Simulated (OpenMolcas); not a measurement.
# MoF6 (molybdenum hexafluoride): SVWN5/def2-SVPD (RICD fitting, core potential)

What is the vertical electron affinity of MoF6 (molybdenum hexafluoride) at SVWN5/def2-SVPD (RICD fitting, core potential)? 

The calculation is run with OpenMolcas 26.06.

**What is known from experiment.**

Molybdenum hexafluoride, MoF₆: measured properties of the free molecule

All values are compiled ones from reference works and refer to the octahedral molecule in the gas. Electron diffraction gives an Mo–F bond length of 1.820 Å [4]. Vibrational spectroscopy places the totally symmetric stretch ν₁ (A1g) at 741 cm⁻¹ and the bend ν₄ (F1u, also written T1u) at 262 cm⁻¹, both as observed fundamentals [5]. Compared with a static calculation, vibrational averaging makes the diffraction distance longer than the equilibrium one by a few thousandths of an ångström, and anharmonicity puts the ν₁ fundamental a few cm⁻¹ below its harmonic value.

The standard enthalpy of formation of the gas from the elements is −1557.66 kJ/mol [1]. The value of −372.29 kcal/mol at 298.15 K [2] is the same figure in other units, so the two count as one result. The standard entropy of the gas is 350.52 J/(mol K) [1]. Both quantities refer to the ideal gas, although the substance is a liquid at room temperature and ordinary pressure. A computed entropy has to include the rotational symmetry number of 24, without which it comes out about 26 J/(mol K) too high.

Photoelectron spectroscopy shows four bands assigned to ionisation from F 2p π levels, at 15.07, 15.55, 15.80 and 17.62 eV, and two assigned to F 2p σ levels, at 18.53 and 19.09 eV [3]. These are vertical band positions, so the first is the one to set beside a computed lowest vertical ionisation energy, not an adiabatic one.

The electronic spectrum has six charge-transfer bands, in which an electron passes from fluorine 2p levels to the empty t2g π* level, mainly molybdenum 4d in character. Those from 2p π levels have maxima at 5.9, 6.54, 7.12 and 8.62 eV, and those from 2p σ levels at 9.22 and 10.04 eV [3]. For the fourth band, the wavenumber given converts to 8.60 eV, a difference too small to affect the assignment. These maxima are excitation energies of the neutral molecule and are not to be equated with differences between orbital energies.

Two of the vibrational fundamentals are doubtful. The stretch ν₂ (Eg) is given as 643 cm⁻¹ and the bend ν₅ (F2g, also written T2g) as 312 cm⁻¹ [5]. Both are older values, and later work puts them higher, at about 652 and 318 cm⁻¹, which are the better figures for comparison.

Sources

[1] a printed reference work, on thermodynamic data of molybdenum compounds
[2] a printed reference work, on standard thermochemical properties of inorganic compounds
[3] a printed reference work, on electronic spectra of transition-metal halide and oxide molecules
[4] a printed reference work, on gas-phase molecular structures of inorganic compounds
[5] a printed reference work, on vibrational frequencies and force fields of metal hexafluorides

The runs below aren't set against these values.

### Step 1. The structure to begin with

MoF6 has 7 atoms, charge 0, and is taken as a singlet. SMILES: `[F][Mo]([F])([F])([F])([F])[F]`. The shape comes from GFN2-xTB, which is rough for such elements, and wasn't checked as a minimum.

Bond lengths: F1–Mo2 1.736 Å, Mo2–F3 1.736 Å, Mo2–F4 1.737 Å, Mo2–F5 1.737 Å, Mo2–F6 1.737 Å, Mo2–F7 1.737 Å. Some angles: F1–Mo2–F3 90.0°, F1–Mo2–F4 90.0°, F1–Mo2–F5 89.9°, F1–Mo2–F6 89.9°, F1–Mo2–F7 180.0°, F3–Mo2–F4 90.0°, F3–Mo2–F5 179.9°, F3–Mo2–F6 90.0°, F3–Mo2–F7 90.0°, F4–Mo2–F5 90.0°.

### Step 2. A single-point energy at SVWN5/def2-SVPD (RICD fitting, core potential)

job.input reads:

```
* F6Mo Kohn-Sham DFT
&GATEWAY
BasLib=$CurrDir
Coord
7
angstrom
F       -0.884240      -0.039360       1.493290
Mo       0.000210      -0.000270      -0.000380
F        1.355700      -0.751600       0.782620
F       -0.627890      -1.565450      -0.414620
F       -1.356700       0.751510      -0.780870
F        0.627970       1.565350       0.414200
F        0.884940       0.039810      -1.494230
Basis=def2-SVPD
Group=NoSym
RICD
&SEWARD
&SCF
KSDFT=SVWN5
PrOrbitals=1 1
```

The basis set def2-SVPD is read from a file made from the Basis Set Exchange's data (not shown).

Started as:

```console
export MOLCAS_MEM=1860
pymolcas job.input > job.log
```

Output:

```text
--- Start Module: gateway ---

                                              &GATEWAY

                       available to each process: 1.9 GB of memory, 1 thread

 Basis Set     1 Label: F.DEF2-SVPD
 Basis set is read from library:.
 basistype.tbl is not found

 Basis Set     2 Label: MO.DEF2-SVPD
 Basis set is read from library:.
 basistype.tbl is not found

 Basis Set     3 Label: F.DEF2-SVPD
 Basis set is read from library:.
 basistype.tbl is not found

++    Symmetry information:
      ---------------------

                    Character Table for C1

                             E
                    a        1  x, y, xy, Rz, z, xz, Ry, yz, Rx, I
--

++    Basis set information:
      ----------------------

      Basis set label: F.DEF2-SVPD.........

      Electronic valence basis set:
      ------------------
      Associated Effective Charge   9.000000 au
      Associated Actual Charge      9.000000 au
      Nuclear Model: Point charge

      Shell  nPrim  nBasis  Cartesian Spherical Contaminant
         s       8       4        X
         p       5       3        X
         d       2       2                 X

      Basis set label: MO.DEF2-SVPD....ECP.....

      Electronic valence basis set:
      ------------------
      Associated Effective Charge  14.000000 au
      Associated Actual Charge     42.000000 au
      Nuclear Model: Point charge

      Shell  nPrim  nBasis  Cartesian Spherical Contaminant
         s       7       5        X
         p       7       4        X
         d       5       2                 X
         f       1       1                 X

      Pseudo Potential specification:
      =======================================

      Number of Core Electrons:  28

      Potential  nTerms
           H       2
         s-H       4
         p-H       4
         d-H       4

      Effective Core Potential specification:
      =======================================

      Basis set label: F.DEF2-SVPD.........

      Electronic valence basis set:
      ------------------
      Associated Effective Charge   9.000000 au
      Associated Actual Charge      9.000000 au
      Nuclear Model: Point charge

      Shell  nPrim  nBasis  Cartesian Spherical Contaminant
         s       8       4        X
         p       5       3        X
         d       2       2                 X
--

++    Molecular structure info:
      -------------------------

                    ************************************************
                    **** Cartesian Coordinates / bohr, angstrom ****
                    ************************************************

     Center  Label                x              y              z                     x              y              z
        1      F1              -1.670971      -0.074380       2.821909             -0.884240      -0.039360       1.493290
        2      MO2              0.000397      -0.000510      -0.000718              0.000210      -0.000270      -0.000380
        3      F3               2.561902      -1.420318       1.478937              1.355700      -0.751600       0.782620
        4      F4              -1.186540      -2.958272      -0.783518             -0.627890      -1.565450      -0.414620
        5      F5              -2.563791       1.420148      -1.475630             -1.356700       0.751510      -0.780870
        6      F6               1.186691       2.958083       0.782725              0.627970       1.565350       0.414200
        7      F7               1.672294       0.075230      -2.823685              0.884940       0.039810      -1.494230

                    ***************************************
                    *    InterNuclear Distances / bohr    *
                    ***************************************

               1 F1            2 MO2           3 F3            4 F4            5 F5            6 F6
    1 F1       0.000000
    2 MO2      3.281182        0.000000
    3 F3       4.640295        3.281241        0.000000
    4 F4       4.642264        3.281760        4.640563        0.000000
    5 F5       4.636765        3.281569        6.562808        4.641810        0.000000
    6 F6       4.639002        3.282430        4.641800        6.564190        4.640208        0.000000
    7 F7       6.562968        3.281786        4.641188        4.640835        4.644403        4.642504

               7 F7
    7 F7       0.000000

                    *******************************************
                    *    InterNuclear Distances / angstrom    *
                    *******************************************

[... 71 lines left out ...]
      Nuclear repulsion energy =  476.83406460
[... 67 lines left out ...]
++ Convergence information
                                   SVWN5      iterations: Energy and convergence statistics
[... 20 lines left out ...]
       Convergence after  16 Iterations
--

 *****************************************************************************************************************************
 *                                             SCF/KS-DFT Program, Final results                                             *
 *                                                       Final Results                                                       *
 *****************************************************************************************************************************

::    Total KS-DFT energy                            -663.1850752409
      One-electron energy                           -1965.8177770887
      Two-electron energy                             825.7986372503
      Nuclear repulsion energy                        476.8340645975
      Kinetic energy (interpolated)                   617.2148505483
      Virial theorem                                    1.0744801015
      Total spin, S(S+1)                                0.0000000000
      Total spin, S                                     0.0000000000
      Max non-diagonal density matrix element           0.0000012458
      Max non-diagonal Fock matrix element              0.0000005333

      All orbitals with orbital energies smaller than  E(LUMO)+0.5 are printed

++    Molecular orbitals:
      -------------------

      Title: RKS-DFT orbitals

      Molecular orbitals for symmetry species 1: a

          Orbital            1         2         3         4         5         6         7         8         9        10
          Energy          -24.1596  -24.1596  -24.1595  -24.1595  -24.1595  -24.1593   -2.6546   -1.7102   -1.7101   -1.7100
          Occ. No.          2.0000    2.0000    2.0000    2.0000    2.0000    2.0000    2.0000    2.0000    2.0000    2.0000

          Orbital           11        12        13        14        15        16        17        18        19        20
          Energy           -1.1279   -1.1278   -1.1220   -1.0686   -1.0686   -1.0685   -0.5576   -0.5575   -0.5458   -0.5457
          Occ. No.          2.0000    2.0000    2.0000    2.0000    2.0000    2.0000    2.0000    2.0000    2.0000    2.0000

          Orbital           21        22        23        24        25        26        27        28        29        30
          Energy           -0.5456   -0.4867   -0.4518   -0.4517   -0.4517   -0.4336   -0.4336   -0.4335   -0.4265   -0.4265
          Occ. No.          2.0000    2.0000    2.0000    2.0000    2.0000    2.0000    2.0000    2.0000    2.0000    2.0000

          Orbital           31        32        33        34        35        36        37        38        39        40
          Energy           -0.4265   -0.4025   -0.4025   -0.4025   -0.1986   -0.1985   -0.1985   -0.0094    0.0236    0.0238
          Occ. No.          2.0000    2.0000    2.0000    2.0000    0.0000    0.0000    0.0000    0.0000    0.0000    0.0000

          Orbital           41        42        43        44        45        46        47        48        49        50
          Energy            0.0287    0.0287    0.0287    0.1174    0.1174    0.1174    0.1222    0.1222    0.1631    0.1684
          Occ. No.          0.0000    0.0000    0.0000    0.0000    0.0000    0.0000    0.0000    0.0000    0.0000    0.0000

          Orbital           51        52        53        54        55        56        57        58        59        60
          Energy            0.1684    0.1684    0.1912    0.1913    0.1914    0.2070    0.2070    0.2070    0.2661    0.2689
          Occ. No.          0.0000    0.0000    0.0000    0.0000    0.0000    0.0000    0.0000    0.0000    0.0000    0.0000

          Orbital           61        62        63
          Energy            0.2857    0.2857    0.2857
          Occ. No.          0.0000    0.0000    0.0000

--

++    Molecular charges:
      ------------------

      Mulliken charges per centre and basis function type
      ---------------------------------------------------

                F1      MO2     F3      F4      F5      F6      F7
      1s       4.0244  1.8318  4.0245  4.0245  4.0245  4.0244  4.0246
      2px      1.8242  1.9923  1.8021  1.8324  1.8023  1.8324  1.8242
      2pz      1.7940  1.9922  1.8279  1.8369  1.8276  1.8370  1.7941
[... 15 lines of this table left out ...]
      N-E     -0.4995  2.9985 -0.4996 -0.4998 -0.4997 -0.4999 -0.4999

      Total electronic charge=   68.000000

      Total            charge=   -0.000000
--

++    Molecular properties:
      ---------------------

      Charge (e):
                      =   -0.0000
      Dipole Moment (debye):
      Origin of the operator (angstrom)=    0.0001   -0.0001   -0.0001
                   X=  1.3462E-03               Y= -4.7925E-03               Z= -2.4940E-03           Total=  5.5678E-03
      Quadrupole Moment (debye*angstrom):
      Origin of the operator (angstrom)=    0.0001   -0.0001   -0.0001
                  XX= -5.3073E+01              XY= -2.1501E-04              XZ=  1.3107E-03              YY= -5.3079E+01
                  YZ= -4.8230E-03              ZZ= -5.3070E+01
      In traceless form (debye*angstrom)
                  XX=  1.2602E-03              XY= -3.2252E-04              XZ=  1.9660E-03              YY= -7.3612E-03
                  YZ= -7.2346E-03              ZZ=  6.1010E-03
--

--- Stop Module: scf /rc=_RC_ALL_IS_WELL_ ---
--- Module scf spent 11 seconds ---

.##################.
.# Happy landing! #.
.##################.

    Timing: Wall=16.20 User=14.54 System=1.64
```

Run time: 17 s. Hardware: 1 thread of Arm Neoverse V1, shared host; peak memory 0.25 GiB.

[end of part 1 of 2]
